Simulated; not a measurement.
# Ge, Ge63 defect cell: relaxing cell and atoms, single point and relaxing the atoms, part 2 of 3

Aim: for Ge, Ge63 defect cell, 4 runs in a chain (relaxing cell and atoms, single point and relaxing the atoms).

DFT PBE, scalar-relativistic, plane waves, PAW. The steps go on from the part before.

### 3 Single point

It takes the final geometry of step 2: a supercell is built.

input.yaml reads:

```yaml
crystal:
  lattice:
    - [11.5204676306, 0.0, 0.0]
    - [0.0, 11.5204676306, 0.0]
    - [0.0, 0.0, 11.5204676306]
  atoms:
    - { symbol: Ge, position: [0.75, 0.0, 0.25] }
    - { symbol: Ge, position: [0.0, 0.25, 0.25] }
    - { symbol: Ge, position: [0.0, 0.0, 0.5] }
    - { symbol: Ge, position: [0.25, 0.0, 0.25] }
    - { symbol: Ge, position: [0.5, 0.25, 0.25] }
    - { symbol: Ge, position: [0.75, 0.5, 0.25] }
    - { symbol: Ge, position: [0.0, 0.75, 0.25] }
    - { symbol: Ge, position: [0.5, 0.0, 0.5] }
    - { symbol: Ge, position: [0.75, 0.25, 0.5] }
    - { symbol: Ge, position: [0.0, 0.5, 0.5] }
    - { symbol: Ge, position: [0.75, 0.0, 0.75] }
    - { symbol: Ge, position: [0.0, 0.25, 0.75] }
    - { symbol: Ge, position: [0.0, 0.0, 0.0] }
    - { symbol: Ge, position: [0.25, 0.5, 0.25] }
    - { symbol: Ge, position: [0.5, 0.75, 0.25] }
    - { symbol: Ge, position: [0.25, 0.25, 0.5] }
    - { symbol: Ge, position: [0.5, 0.5, 0.5] }
    - { symbol: Ge, position: [0.75, 0.75, 0.5] }
    - { symbol: Ge, position: [0.25, 0.0, 0.75] }
    - { symbol: Ge, position: [0.5, 0.25, 0.75] }
    - { symbol: Ge, position: [0.75, 0.5, 0.75] }
    - { symbol: Ge, position: [0.0, 0.75, 0.75] }
    - { symbol: Ge, position: [0.5, 0.0, 0.0] }
    - { symbol: Ge, position: [0.75, 0.25, 0.0] }
    - { symbol: Ge, position: [0.0, 0.5, 0.0] }
    - { symbol: Ge, position: [0.25, 0.75, 0.5] }
    - { symbol: Ge, position: [0.25, 0.5, 0.75] }
    - { symbol: Ge, position: [0.5, 0.75, 0.75] }
    - { symbol: Ge, position: [0.25, 0.25, 0.0] }
    - { symbol: Ge, position: [0.5, 0.5, 0.0] }
    - { symbol: Ge, position: [0.75, 0.75, 0.0] }
    - { symbol: Ge, position: [0.25, 0.75, 0.0] }
    - { symbol: Ge, position: [0.625, 0.125, 0.125] }
    - { symbol: Ge, position: [0.875, 0.375, 0.125] }
    - { symbol: Ge, position: [0.875, 0.125, 0.375] }
    - { symbol: Ge, position: [0.125, 0.125, 0.125] }
    - { symbol: Ge, position: [0.375, 0.375, 0.125] }
    - { symbol: Ge, position: [0.625, 0.625, 0.125] }
    - { symbol: Ge, position: [0.875, 0.875, 0.125] }
    - { symbol: Ge, position: [0.375, 0.125, 0.375] }
    - { symbol: Ge, position: [0.625, 0.375, 0.375] }
    - { symbol: Ge, position: [0.875, 0.625, 0.375] }
    - { symbol: Ge, position: [0.625, 0.125, 0.625] }
    - { symbol: Ge, position: [0.875, 0.375, 0.625] }
    - { symbol: Ge, position: [0.875, 0.125, 0.875] }
    - { symbol: Ge, position: [0.125, 0.625, 0.125] }
    - { symbol: Ge, position: [0.375, 0.875, 0.125] }
    - { symbol: Ge, position: [0.125, 0.375, 0.375] }
    - { symbol: Ge, position: [0.375, 0.625, 0.375] }
    - { symbol: Ge, position: [0.625, 0.875, 0.375] }
    - { symbol: Ge, position: [0.125, 0.125, 0.625] }
    - { symbol: Ge, position: [0.375, 0.375, 0.625] }
    - { symbol: Ge, position: [0.625, 0.625, 0.625] }
    - { symbol: Ge, position: [0.875, 0.875, 0.625] }
    - { symbol: Ge, position: [0.375, 0.125, 0.875] }
    - { symbol: Ge, position: [0.625, 0.375, 0.875] }
    - { symbol: Ge, position: [0.875, 0.625, 0.875] }
    - { symbol: Ge, position: [0.125, 0.875, 0.375] }
    - { symbol: Ge, position: [0.125, 0.625, 0.625] }
    - { symbol: Ge, position: [0.375, 0.875, 0.625] }
    - { symbol: Ge, position: [0.125, 0.375, 0.875] }
    - { symbol: Ge, position: [0.375, 0.625, 0.875] }
    - { symbol: Ge, position: [0.625, 0.875, 0.875] }
    - { symbol: Ge, position: [0.125, 0.875, 0.875] }
scf:
  occupations: { method: gaussian, width: 0.01 }
output:
  forces: true
  stress: true
  eigenvalues: true
hamiltonian:
  xc: pbe
kpoints:
  mp_grid: { grid: [2, 2, 2] }
```

The run is started by

```console
dft run input.yaml --threads 4 --pin off --max-ram 14336MiB --backend cpu --events-out ev --progress --plain --runs-dir out
```

Standard output (excerpt; [...] marks lines left out):

```text
Warning: RAYON_NUM_THREADS=4 ignored (pool sized by the plan → 4); use --threads N
[...]
Pseudopotentials: kind: paw
Pseudopotential: Ge, paw, valence charge 14, recommended cutoff 420 eV (normal), Ge.paw
Functional definition: PBE
[...]
Crystal: 64 atoms, lattice volume = 1529.010 Å³
Basis set: ecut = 420 eV, 29855 PW (Γ), exchange–correlation on 160×160×160 points (8 copies of the dense FFT grid, shifted against one another)
[...]
  atom   4  Ge     0.00000000    -0.00000000     0.00000000
  atom   5  Ge    -0.00000000    -0.00000000    -0.00000000
  atom   6  Ge    -0.00000000     0.00000000     0.00000000
  atom   7  Ge     0.00000000     0.00000000     0.00000000
  atom   8  Ge    -0.00000000    -0.00000000    -0.00000000
[...]
--- Stress (GPa, compression-positive) ---
        0.080150       0.000000       0.000000
       -0.000000       0.080150      -0.000000
        0.000000      -0.000000       0.080150
  P = ⅓ Tr σ = 0.0801 GPa (0.801 kbar)
--- Band table (eV) ---
[...]
```

Run time: 36 s. Hardware: 4 threads of Intel Xeon 6975P-C (Granite Rapids), shared host; peak memory 11 GiB.

### 4 Relaxing the atoms: Ge63 defect cell

It takes the final geometry of step 3: 1 atom is removed; 4 atoms are moved.

input.yaml, as its differences from that of step 3:

```diff
@@ -6,3 +6,2 @@
   atoms:
-    - { symbol: Ge, position: [0.75, 0.0, 0.25] }
     - { symbol: Ge, position: [0.0, 0.25, 0.25] }
@@ -38,3 +37,3 @@
     - { symbol: Ge, position: [0.25, 0.75, 0.0] }
-    - { symbol: Ge, position: [0.625, 0.125, 0.125] }
+    - { symbol: Ge, position: [0.610261015, 0.110261015, 0.122052203] }
     - { symbol: Ge, position: [0.875, 0.375, 0.125] }
@@ -52,3 +51,3 @@
     - { symbol: Ge, position: [0.125, 0.625, 0.125] }
-    - { symbol: Ge, position: [0.375, 0.875, 0.125] }
+    - { symbol: Ge, position: [0.389738985, 0.889738985, 0.122052203] }
     - { symbol: Ge, position: [0.125, 0.375, 0.375] }
@@ -60,3 +59,3 @@
     - { symbol: Ge, position: [0.875, 0.875, 0.625] }
-    - { symbol: Ge, position: [0.375, 0.125, 0.875] }
+    - { symbol: Ge, position: [0.389738985, 0.110261015, 0.877947797] }
     - { symbol: Ge, position: [0.625, 0.375, 0.875] }
@@ -68,3 +67,3 @@
     - { symbol: Ge, position: [0.375, 0.625, 0.875] }
-    - { symbol: Ge, position: [0.625, 0.875, 0.875] }
+    - { symbol: Ge, position: [0.610261015, 0.889738985, 0.877947797] }
     - { symbol: Ge, position: [0.125, 0.875, 0.875] }
@@ -74,3 +73,3 @@
   forces: true
-  stress: true
+  stress: false
   eigenvalues: true
@@ -80 +79,4 @@
   mp_grid: { grid: [2, 2, 2] }
+relax:
+  f_tol: 0.015
+  adjacent_minimum: "off"
```

The run is started by

```console
dft run input.yaml --threads 4 --pin off --max-ram 14336MiB --backend cpu --events-out ev --progress --plain --runs-dir out
```

Standard output:

```text
Warning: RAYON_NUM_THREADS=4 ignored (pool sized by the plan → 4); use --threads N
Engine: dft, x86_64-unknown-linux-gnu
Pseudopotentials: kind: paw
Pseudopotential: Ge, paw, valence charge 14, recommended cutoff 420 eV (normal), Ge.paw
Functional definition: PBE
  parameter kappa = 0.804
  parameter beta = 0.06672455060314922
  exchange = pbe_x(kappa = kappa, mu = beta*pi^2/3)
  correlation = pbe_c(beta = beta)
Crystal: 63 atoms, lattice volume = 1529.010 Å³
Basis set: ecut = 420 eV, 29855 PW (Γ), exchange–correlation on 160×160×160 points (8 copies of the dense FFT grid, shifted against one another)
Bands: 530, of which v1, the nominal top of the filled ones, is band 441 counted from 1 (440 counted from 0)
Symmetry: 1 space group operations
Space group: P1 (ITA 1), of the structure as read, at distance tolerance 1.2e-4 Å
k-points: 8
Non-local potential: Ge, projectors of the file, l = 0: 2, l = 1: 2, l = 2: 3, l = 3: 1
PAW form: soft (Blöchl's): semilocal exchange-correlation on the pseudo side does not see the compensation charge
PAW one-centre angular grid: Ge, 590 points (default); XC on 64 Gauss nodes
Initial density: superposition of atomic densities (neutral atoms: chi_scale 0, normalization atom), corrected by the library's trained network
Initial wavefunctions: pseudopotential atomic-orbital guess
Functional: x = pbe(κ = 0.804, μ = 0.2195149727645171), c = pbe(β = 0.06672455060314922)
SCF iter   1: F=—  HF=-270579.811535 eV  |F-HF|=—  |Δ(HF+E_count)|=         —  Δρ=2.43e-3  dr2=2.64e-1  ethr=1.77e-3  ⟨swp⟩=6.0  Hψ=15010  notcnv=0  defer=18
preconditioner: auto → Resta (q_TF=auto, 2.489 Å⁻¹)  ε∞=2.6  [insulator: Δε(μ)=0.048 eV  Ē_g=22.208 eV  σ=0.010 eV  W_gap=1.00  n_scr=388 (ndim 8)  ℏωp=28.2 eV  f_vac=0.088  D(μ)=0.08/eV (n_scr^D=0)  ε∞_Penn≈2.6]
SCF iter   2: F=—  HF=-270579.761255 eV  |F-HF|=—  |Δ(HF+E_count)|=   5.03e-2  Δρ=1.50e-3  dr2=1.50e-1  ethr=2.99e-5  ⟨swp⟩=4.0  Hψ=8443  notcnv=0  defer=666
SCF iter   3: F=—  HF=-270579.749558 eV  |F-HF|=—  |Δ(HF+E_count)|=   1.17e-2  Δρ=1.08e-3  dr2=6.15e-2  ethr=1.70e-5  ⟨swp⟩=2.4  Hψ=4227  notcnv=0  defer=666
SCF iter   4: F=—  HF=-270579.749164 eV  |F-HF|=—  |Δ(HF+E_count)|=   3.94e-4  Δρ=5.86e-4  dr2=2.36e-2  ethr=6.97e-6  ⟨swp⟩=2.4  Hψ=4221  notcnv=0  defer=666
SCF iter   5: F=—  HF=-270579.747674 eV  |F-HF|=—  |Δ(HF+E_count)|=   1.49e-3  Δρ=2.73e-4  dr2=2.30e-3  ethr=2.67e-6  ⟨swp⟩=2.1  Hψ=4116  notcnv=0  defer=666
SCF iter   6: F=—  HF=-270579.750744 eV  |F-HF|=—  |Δ(HF+E_count)|=   3.07e-3  Δρ=1.13e-4  dr2=5.54e-4  ethr=2.61e-7  ⟨swp⟩=2.0  Hψ=7452  notcnv=0  defer=666
SCF iter   7: F=—  HF=-270579.751013 eV  |F-HF|=—  |Δ(HF+E_count)|=   2.69e-4  Δρ=4.16e-5  dr2=6.38e-5  ethr=6.28e-8  ⟨swp⟩=2.0  Hψ=4581  notcnv=0  defer=666
SCF iter   8: F=—  HF=-270579.751069 eV  |F-HF|=—  |Δ(HF+E_count)|=   5.52e-5  Δρ=2.35e-5  dr2=5.03e-5  ethr=7.23e-9  ⟨swp⟩=2.0  Hψ=7063  notcnv=0  defer=666
SCF iter   9: F=—  HF=-270579.751073 eV  |F-HF|=—  |Δ(HF+E_count)|=   4.08e-6  Δρ=1.28e-5  dr2=6.84e-6  ethr=5.71e-9  ⟨swp⟩=2.0  Hψ=4268  notcnv=0  defer=666
SCF iter  10: F=-270579.751073 eV  HF=-270579.751073 eV  |F-HF|=2.23e-7  |Δ(HF+E_count)|=   3.68e-7  Δρ=3.28e-6  dr2=5.47e-7  ethr=6.38e-10  ⟨swp⟩=9.2  Hψ=19613  notcnv=0
SCF 1 converged in 10 iterations: F = -270579.751073 eV  dr2 = 5.47e-7
relax step   1: F+E_penalty+E_count = -270579.75107273 eV  Δ(F+E_penalty+E_count) = +0.000e0 eV  max|allowed force component| = 2.092e0 eV/Å  Δτ_max = 0.0000 Å  (10 SCF iters, dr2 threshold 5.63e-6 eV, accepted)
[... 13 lines left out ...]
relax step   2: F+E_penalty+E_count = -270581.17650037 eV  Δ(F+E_penalty+E_count) = -1.425e0 eV  max|allowed force component| = 5.709e-1 eV/Å  Δτ_max = 0.1926 Å  (8 SCF iters, dr2 threshold 1.00e-4 eV, accepted)
[... 24 lines left out ...]
relax step   4: F+E_penalty+E_count = -270581.42386709 eV  Δ(F+E_penalty+E_count) = -1.817e-2 eV  max|allowed force component| = 3.819e-2 eV/Å  Δτ_max = 0.0333 Å  (9 SCF iters, dr2 threshold 9.67e-7 eV, accepted)
[... 21 lines left out ...]
relax step   6: F+E_penalty+E_count = -270581.42669562 eV  Δ(F+E_penalty+E_count) = -3.666e-4 eV  max|allowed force component| = 6.214e-3 eV/Å  Δτ_max = 0.0073 Å  (8 SCF iters, accepted)
SCF converged after 8 iterations
Free energy (F): -270581.426696 eV
Harris-Foulkes:  -270581.426696 eV  (|F-HF|=4.46e-8)
Internal energy: -270581.425285 eV  (E = F + TS)
E sigma→0 (E₀):  -270581.425990 eV
Entropy (-TS):   -0.001410 eV (-0.022 meV/atom)
Fermi energy:    7.478366 eV
--- Per-component energies (eV) ---
  E_band       = -10096.565813
  E_kinetic    = 6969.485887
  E_local      = -158739.388606  (includes V_loc(G=0)·N_el)
  E_nonlocal   = 26329.570390
  E_hartree    = 69519.584287
  E_xc         = -4737.196552
  E_vxc        = -4037.274878  (∫ρ·V_xc dr)
  E_paw        = -127220.772028  (= ΣΔE_a)
  E_vpaw       = -19658.147898  (= ΣTr[D̂ρ^β])
  E_aug_tail   = 0.022712  (compensation charges beyond the density's cutoff)
  E_ewald      = -82702.731375
  E_smearing   = -0.001410  (= −TS)
  E_closure    = 0.000000  (closes the sum)
  Σ components = -270581.426696   (vs F -270581.426696, Δ=0.00e0)
--- Forces (eV/Å), atoms counted from 1 ---
  atom   1  Ge    -0.00319825    -0.00308052    -0.00018438
  atom   2  Ge    -0.00406668    -0.00055884    -0.00384283
  atom   3  Ge    -0.00098926     0.00157792    -0.00059996
  atom   4  Ge     0.00254927    -0.00119985    -0.00146663
  atom   5  Ge    -0.00017857    -0.00002719    -0.00066681
  atom   6  Ge    -0.00001941     0.00033799    -0.00277204
  atom   7  Ge     0.00135335    -0.00276002    -0.00076248
  atom   8  Ge     0.00141649    -0.00406140    -0.00412836
  atom   9  Ge     0.00024289     0.00081697     0.00035980
  atom  10  Ge     0.00012763     0.00151981     0.00054156
  atom  11  Ge     0.00044744     0.00057088     0.00075626
  atom  12  Ge    -0.00063241    -0.00326149     0.00051706
  atom  13  Ge     0.00034342     0.00096194    -0.00015712
  atom  14  Ge     0.00239211     0.00092930     0.00220937
  atom  15  Ge     0.00026763    -0.00055141    -0.00056811
  atom  16  Ge     0.00009538     0.00010992     0.00048429
  atom  17  Ge    -0.00266719     0.00161835    -0.00116397
  atom  18  Ge    -0.00077244    -0.00192049     0.00038032
  atom  19  Ge    -0.00002458     0.00051882     0.00039873
  atom  20  Ge     0.00032148     0.00119649     0.00102430
  atom  21  Ge     0.00046341    -0.00125749     0.00029295
  atom  22  Ge     0.00243902     0.00152978     0.00180838
  atom  23  Ge    -0.00266105    -0.00364153     0.00378748
  atom  24  Ge     0.00031686    -0.00030972    -0.00018542
  atom  25  Ge    -0.00064355    -0.00027181    -0.00018821
  atom  26  Ge    -0.00000764    -0.00023974     0.00065419
  atom  27  Ge    -0.00120089    -0.00132869     0.00076763
  atom  28  Ge     0.00044099    -0.00130344    -0.00018999
  atom  29  Ge     0.00012720     0.00063874    -0.00017872
  atom  30  Ge     0.00171742     0.00228050     0.00085008
  atom  31  Ge     0.00179370     0.00093555     0.00021283
  atom  32  Ge    -0.00177097     0.00542714    -0.00316963
  atom  33  Ge    -0.00102213    -0.00079841     0.00020420
  atom  34  Ge     0.00452396     0.00599459     0.00621400
  atom  35  Ge     0.00143562    -0.00001403    -0.00111157
  atom  36  Ge     0.00003001    -0.00085970    -0.00089240
  atom  37  Ge    -0.00065160    -0.00053922    -0.00111862
  atom  38  Ge    -0.00121893     0.00240570    -0.00068610
  atom  39  Ge    -0.00034109    -0.00092063     0.00100546
  atom  40  Ge    -0.00077983    -0.00122748    -0.00048514
  atom  41  Ge    -0.00023807    -0.00021764     0.00005487
  atom  42  Ge    -0.00055811    -0.00190844     0.00006123
  atom  43  Ge    -0.00029897    -0.00037060     0.00109175
  atom  44  Ge     0.00006322    -0.00094345     0.00037426
  atom  45  Ge    -0.00013370     0.00063355     0.00019106
  atom  46  Ge    -0.00355268    -0.00325533     0.00084167
  atom  47  Ge     0.00073696    -0.00105686    -0.00025995
  atom  48  Ge     0.00065905     0.00029639     0.00046097
  atom  49  Ge    -0.00119897     0.00066327     0.00038514
  atom  50  Ge     0.00182089     0.00094971     0.00038168
  atom  51  Ge    -0.00003744    -0.00000439     0.00105321
  atom  52  Ge    -0.00123372    -0.00000438     0.00030607
  atom  53  Ge    -0.00134477     0.00157454    -0.00035449
  atom  54  Ge    -0.00114986     0.00361006     0.00018361
  atom  55  Ge    -0.00112545     0.00043520    -0.00082815
  atom  56  Ge    -0.00035015    -0.00072122    -0.00104163
  atom  57  Ge     0.00177912     0.00046577     0.00032545
  atom  58  Ge     0.00158163     0.00005712     0.00056395
  atom  59  Ge    -0.00009801     0.00186867     0.00014337
  atom  60  Ge     0.00181391    -0.00003268    -0.00074196
  atom  61  Ge    -0.00052054    -0.00047348     0.00020328
  atom  62  Ge     0.00290050    -0.00209048    -0.00141650
  atom  63  Ge     0.00048665     0.00129786     0.00007201
  max |Σ_I F_I| component: 1.05e-5 eV/Å
--- Band table (eV; the first three rows and the last of 8) ---
[... 4 lines left out ...]
--- Relaxed structure (6 steps of the walk, 6 accepted, 0 SCFs on fresh bases) ---
  F+E_penalty+E_count = -270581.42669562 eV   max|allowed force component| = 6.214e-3 eV/Å
  atoms:
    - { symbol: Ge, position: [-0.003667150624961738, 0.24595695513022664, 0.25105586565429244] }
    - { symbol: Ge, position: [-0.003647229113366752, 0.0010650116533130656, 0.4959505718399218] }
    - { symbol: Ge, position: [0.2500096534484626, -8.86937138183955e-6, 0.25001835032731096] }
    - { symbol: Ge, position: [0.5036421059951668, 0.2459906889004116, 0.24904919381502624] }
    - { symbol: Ge, position: [0.7500107570212551, 0.49997475159668786, 0.2500116389475724] }
    - { symbol: Ge, position: [-0.0034959590285842447, 0.7539372808234741, 0.24918789026647944] }
    - { symbol: Ge, position: [0.5035633658842917, -0.000788635680336711, 0.49603315176048] }
    - { symbol: Ge, position: [0.7516426824131832, 0.24462381394906144, 0.49458252450616613] }
    - { symbol: Ge, position: [-0.000884046355233616, 0.5002101583991793, 0.4994731062428506] }
    - { symbol: Ge, position: [0.7499923508279016, -1.2272054264806734e-5, 0.7499785611713689] }
    - { symbol: Ge, position: [-0.0008911229910143938, 0.2494745386497598, 0.750187600006189] }
    - { symbol: Ge, position: [-0.0035292274834471523, -0.000765805725788112, 0.003961328777598609] }
    - { symbol: Ge, position: [0.24998341932928442, 0.49993293418083856, 0.25000852255668504] }
    - { symbol: Ge, position: [0.5035047746355663, 0.7539881506994344, 0.25087735341514944] }
    - { symbol: Ge, position: [0.24970933558968236, 0.24981938595603947, 0.49981583276865893] }
    - { symbol: Ge, position: [0.5008865719240543, 0.49981884863841597, 0.4994476863211826] }
    - { symbol: Ge, position: [0.7485298154426545, 0.7553077907621621, 0.49472703474780166] }
    - { symbol: Ge, position: [0.25000417894229254, 2.643965225098256e-5, 0.749965918767521] }
    - { symbol: Ge, position: [0.5008761219067581, 0.24947871279300132, 0.7498084170167673] }
    - { symbol: Ge, position: [0.7500035642769989, 0.4999312558349837, 0.7499774355720461] }
    - { symbol: Ge, position: [-0.0008961812084085802, 0.7505706825390855, 0.7498128922646531] }
    - { symbol: Ge, position: [0.5036100779164353, 0.0010458506002367358, 0.004032866608835857] }
    - { symbol: Ge, position: [0.7484438174624458, 0.24467816498969067, 0.005382387795763273] }
    - { symbol: Ge, position: [-0.0008989265849501858, 0.49982030347379364, 0.000549334363329737] }
    - { symbol: Ge, position: [0.25026856501345024, 0.750220427550556, 0.49979368558733855] }
    - { symbol: Ge, position: [0.24999143705548782, 0.5000184770549547, 0.7499989040038826] }
    - { symbol: Ge, position: [0.5009283276407341, 0.750575815423981, 0.7501925220677856] }
    - { symbol: Ge, position: [0.2502640565168682, 0.24981262270877208, 0.0002104827295724587] }
    - { symbol: Ge, position: [0.5008830657808646, 0.5002161288757625, 0.0005427314719859265] }
    - { symbol: Ge, position: [0.7514515474450214, 0.7552723823101243, 0.005266616698112389] }
    - { symbol: Ge, position: [0.24972952320736905, 0.7502330538975065, 0.00021956119043430432] }
    - { symbol: Ge, position: [0.637614981299432, 0.10937981505992247, 0.14064735514670132] }
    - { symbol: Ge, position: [0.8745622558934925, 0.3735237222923608, 0.12544886422774862] }
    - { symbol: Ge, position: [0.8622055116834894, 0.10917172017057465, 0.35916669026507564] }
    - { symbol: Ge, position: [0.12437889221142034, 0.125085707844716, 0.12509032931995126] }
    - { symbol: Ge, position: [0.37630965488284907, 0.37408414368030596, 0.12432405411385013] }
    - { symbol: Ge, position: [0.6254783329814495, 0.6264552874899978, 0.12547032010635856] }
    - { symbol: Ge, position: [0.8628593415854184, 0.8901628128323338, 0.14020008857825222] }
    - { symbol: Ge, position: [0.3756026270446502, 0.12508134074086955, 0.37497343762780616] }
    - { symbol: Ge, position: [0.6255030072653459, 0.3735288551789332, 0.37460764352401926] }
    - { symbol: Ge, position: [0.8745095264297249, 0.626442929538351, 0.3745901964039911] }
    - { symbol: Ge, position: [0.6255403143064826, 0.12467569063303917, 0.6235328191142219] }
    - { symbol: Ge, position: [0.8753609256649157, 0.3733381992875786, 0.6233111248032842] }
    - { symbol: Ge, position: [0.8744639916956203, 0.12463687935502363, 0.8764403528267727] }
    - { symbol: Ge, position: [0.12375106567885358, 0.625887716810513, 0.12432026626679131] }
    - { symbol: Ge, position: [0.3756560676962813, 0.8750888212776564, 0.12494884611156787] }
    - { symbol: Ge, position: [0.1236723796045993, 0.3740837414047804, 0.37570426229173587] }
    - { symbol: Ge, position: [0.376238448868067, 0.6258950959773418, 0.3756672315262138] }
    - { symbol: Ge, position: [0.6372863521373978, 0.8903037619165299, 0.3597200925684811] }
    - { symbol: Ge, position: [0.12367894738957873, 0.12568177544222287, 0.6240738203574708] }
    - { symbol: Ge, position: [0.37517080422614785, 0.37509537430299783, 0.6250634153249476] }
    - { symbol: Ge, position: [0.6246754066585962, 0.6266286217221193, 0.6233724964417607] }
    - { symbol: Ge, position: [0.8745821535425984, 0.8754665991390672, 0.623521053644601] }
    - { symbol: Ge, position: [0.3762803237827357, 0.1256621880321455, 0.875905609314438] }
    - { symbol: Ge, position: [0.6246546916446737, 0.37334925805048896, 0.8766759935181966] }
    - { symbol: Ge, position: [0.8753397730858862, 0.6266282175976009, 0.8766151606733147] }
    - { symbol: Ge, position: [0.12436206392061176, 0.8750598944366151, 0.3750742128131429] }
    - { symbol: Ge, position: [0.12481003914885978, 0.6249558992519216, 0.6250789848283302] }
    - { symbol: Ge, position: [0.3763055671713582, 0.8743141252245109, 0.6240740218301928] }
    - { symbol: Ge, position: [0.12480369674465974, 0.37508906431143674, 0.8749384166846991] }
    - { symbol: Ge, position: [0.3751804837498454, 0.624966946141545, 0.8749148941636353] }
    - { symbol: Ge, position: [0.6254220458336599, 0.8755147136737084, 0.8764982854620744] }
    - { symbol: Ge, position: [0.12372105388503296, 0.8743360369708555, 0.8759096908576076] }
```

It took 9 min on 4 threads of Intel Xeon 6975P-C (Granite Rapids), shared host; peak memory 9.7 GiB.

Step by step:

```csv
step,energy from step 1 (eV/cell),largest force component (eV/Å)
1,0.0000,2.0921
2,-1.4254,0.5709
3,-1.6546,0.1244
4,-1.6728,0.0382
5,-1.6753,0.0149
6,-1.6756,0.0062
```

Step 1 is the start.

(Part 2 of 3 ends here.)
